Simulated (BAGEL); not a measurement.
**B3LYP/def2-TZVPP (density fitting with qzvpp-jkfit) run of KF (SMILES [F][K])**

Aim: the energy change on altering one bond length of KF at B3LYP/def2-TZVPP (density fitting with qzvpp-jkfit), from 2 runs. 

The calculation is run with BAGEL 1.2.2.

14 further runs of the same task are left out: 14 set aside as unsound or not needed. Runs told in other sessions of the task aren't counted.

**What is known from experiment.**

Gaseous potassium fluoride: measured values for comparison with calculation

These values describe the free diatomic molecule KF, not the rock-salt solid, and all come from reference works.

The equilibrium bond length is 217.2 pm [3]. As an Re value, it can be set directly against the minimum of a computed potential curve.

The electric dipole moment is given as 28.68 × 10⁻³⁰ C m [3] and as 8.60 D [4]. The two are the same to the precision quoted, and they test how well a calculation describes charge transfer and polarisation of the ions.

The stretching frequency is 426.0 cm⁻¹ [3]. The source calls it a fundamental, but it is probably the harmonic constant ωe, which is the value to set against a harmonic calculation. The fundamental of this molecule lies lower than ωe by roughly 5 cm⁻¹.

For dissociation into neutral gaseous atoms, the bond energy at 298 K is 118.1 kcal/mol [1], a figure also given simply as the K–F bond energy [2]. A De of 490 kJ/mol, again to neutral atoms, lies about 4 kJ/mol lower after conversion [3]. A computed energy for separation into K⁺ and F⁻ is a different quantity.

The enthalpy of formation of the gas from the elements at 298.15 K is −77.2 kcal/mol [5]. This is an old compiled value, better suited to a consistency check than to a fine test of a thermochemical method.

Sources

[1] a printed reference work, on bond dissociation energies of gaseous molecules
[2] a printed reference work, on lone pairs, electronegativity and diatomic bond energies
[3] a printed reference work, on ionic bonding in gas-phase alkali halide molecules
[4] a printed reference work, on bond lengths and dipole moments of small molecules
[5] a printed reference work, on thermodynamic tables of gaseous halides and elements

The runs below aren't set against these values.

## Step 1: The system as given

KF: 2 atoms, total charge 0, spin state singlet. As SMILES, `[F][K]`. Geometry: relaxed at PBE0-D4/def2-TZVP.

Bond lengths: F1–K2 2.188 Å.

## Step 2: A single-point energy at B3LYP/def2-TZVPP (density fitting with qzvpp-jkfit)

job.json

```json
{ "bagel": [

{
  "title": "molecule",
  "basis": "tzvpp",
  "df_basis": "qzvpp-jkfit",
  "angstrom": "true",
  "geometry": [
    { "atom": "F", "xyz": [       0.946100,      -0.362400,       0.470400 ] },
    { "atom": "K", "xyz": [      -0.916600,       0.302200,      -0.466300 ] }
  ]
},

{ "title": "ks", "xc_func": "b3lyp" },

{ "title": "print", "file": "orbitals.molden", "orbitals": "true" }

]}
```

Run with:

```sh
$ BAGEL_NUM_THREADS=1 BAGEL job.json > job.out
```

The log of the run:

```text
* using 1 threads per process

  ===============================================================
  ===============================================================

  *** Geometry ***

  { "atom" : "F", "xyz" : [      1.787870,     -0.684837,      0.888927 ] },
  { "atom" : "K", "xyz" : [     -1.732123,      0.571075,     -0.881179 ] },

  Number of auxiliary basis functions:      237

  Since a DF basis is specified, we compute 2- and 3-index integrals:
    o Being stored without compression. Storage requirement is 0.008 GB

  Number of basis functions:       64
  Number of electrons      :       28

    * METHOD: MOLECULE                             0.06

  *** Kohn-Sham DFT ***

    * Removing 1734 points whose weight is below 1.00e-10
    * Grid points: 28078

  === Nuclear Repulsion ===
    41.3510079268

       - DIIS with orbital gradients will be used.

  === KS iteration (b3lyp / tzvpp) ===
      0       -670.24435666          0.12015604           0.07
      1       -658.18015802          0.23440468           0.06
      2       -657.77394914          0.11783924           0.06
      3       -662.79344486          0.16128504           0.06
      4       -682.33539542          0.15828328           0.06
      5       -684.21429877          0.16438331           0.06
      6       -684.37916581          0.16331191           0.06
      7       -693.94253372          0.14178694           0.06
      8       -662.18876769          0.13463250           0.06
      9       -696.03498591          0.11451083           0.05
     10       -690.36230596          0.12944745           0.05
     11       -695.28383264          0.11913547           0.05
     12       -695.85259904          0.11220924           0.06
     13       -698.38996873          0.07780744           0.06
     14       -686.60741674          0.12226518           0.06
     15       -699.30428228          0.04953761           0.05
     16       -699.67294073          0.02839648           0.05
     17       -699.86718452          0.00601250           0.05
     18       -699.87341743          0.00185919           0.05
     19       -699.87401884          0.00021194           0.05
     20       -699.87404845          0.00003306           0.06
     21       -699.87404876          0.00000586           0.05
     22       -699.87404877          0.00000081           0.05
     23       -699.87404877          0.00000009           0.06
     24       -699.87404877          0.00000005           0.05
     25       -699.87404877          0.00000001           0.05
     26       -699.87404877          0.00000000           0.05
    * SCF iteration converged.

    * Permanent dipole moment:
           (    2.839118,    -1.012979,     1.427713) a.u.

    * METHOD: KS                                   1.59

    * METHOD: PRINT                                0.01

  ===============================================================
```

Wall time 1.8 s (1 thread of Arm Neoverse V1, shared host).

## Step 3: The distorted shape

input.json

```json
{ "bagel": [

{
  "title": "molecule",
  "basis": "tzvpp",
  "df_basis": "qzvpp-jkfit",
  "angstrom": true,
  "geometry": [
    { "atom": "F", "xyz": [    2.436278,   -0.894086,    1.219769 ] },
    { "atom": "K", "xyz": [   -0.916600,    0.302200,   -0.466300 ] }
  ]
},
{
  "title": "ks",
  "xc_func": "b3lyp"
},
{
  "title": "print",
  "file": "orbitals.molden",
  "orbitals": true
}

]}
```

Run with:

```sh
$ BAGEL_NUM_THREADS=1 BAGEL input.json > input.out
```

The log of the run:

```text
* using 1 threads per process

  ===============================================================
  ===============================================================

  *** Geometry ***

  { "atom" : "F", "xyz" : [      4.603898,     -1.689578,      2.305029 ] },
  { "atom" : "K", "xyz" : [     -1.732123,      0.571075,     -0.881179 ] },

  Number of auxiliary basis functions:      237

  Since a DF basis is specified, we compute 2- and 3-index integrals:
    o Being stored without compression. Storage requirement is 0.008 GB

  Number of basis functions:       64
  Number of electrons      :       28

    * METHOD: MOLECULE                             0.06

  *** Kohn-Sham DFT ***

    * Removing 1071 points whose weight is below 1.00e-10
    * Grid points: 28741

  === Nuclear Repulsion ===
    22.9726597287

       - DIIS with orbital gradients will be used.

  === KS iteration (b3lyp / tzvpp) ===
      0       -648.60602943          0.09961476           0.07
      1       -635.44604613          0.27778736           0.06
      2       -652.74248480          0.11718473           0.05
      3       -652.61144603          0.09807051           0.05
      4       -671.86584957          0.08170277           0.05
      5       -697.98938485          0.07822143           0.05
      6       -699.16776818          0.04718935           0.05
      7       -698.37667457          0.04804685           0.05
      8       -699.74918510          0.01219125           0.05
      9       -699.78220643          0.00512063           0.05
     10       -699.78912342          0.00163713           0.05
     11       -699.78958759          0.00158545           0.05
     12       -699.79030528          0.00007905           0.05
     13       -699.79030919          0.00005815           0.05
     14       -699.79031000          0.00002080           0.05
     15       -699.79031012          0.00000708           0.05
     16       -699.79031014          0.00000197           0.05
     17       -699.79031014          0.00000030           0.05
     18       -699.79031014          0.00000014           0.05
     19       -699.79031014          0.00000000           0.05
    * SCF iteration converged.

    * Permanent dipole moment:
           (    5.295423,    -1.889378,     2.662917) a.u.

    * METHOD: KS                                   1.17

    * METHOD: PRINT                                0.01

  ===============================================================
```

Run time: 1.4 s. Hardware: 1 thread of Arm Neoverse V1, shared host.

## Step 4: What came out

At B3LYP/def2-TZVPP (density fitting with qzvpp-jkfit):

| quantity | value |
| --- | --- |
| first shape: total energy | -699.87405 Eh |
| first shape: dipole moment | 8.48 D |
| first shape: HOMO energy | -6.06 eV |
| first shape: LUMO energy | -1.34 eV |
| first shape: HOMO–LUMO gap | 4.73 eV |
| distorted shape: total energy | -699.79031 Eh |
| distorted shape: dipole moment | 15.81 D |
| distorted shape: HOMO energy | -3.90 eV |
| distorted shape: LUMO energy | -2.59 eV |
| distorted shape: HOMO–LUMO gap | 1.31 eV |
| energy change with the F1–K2 bond stretched from 2.188 to 3.939 Å | 2.279 eV |

What this shows: With the F1–K2 bond stretched from 2.188 to 3.939 Å the energy rises by 2.28 eV (220 kJ/mol). The first shape isn't relaxed at this level, so the change isn't measured from a minimum.
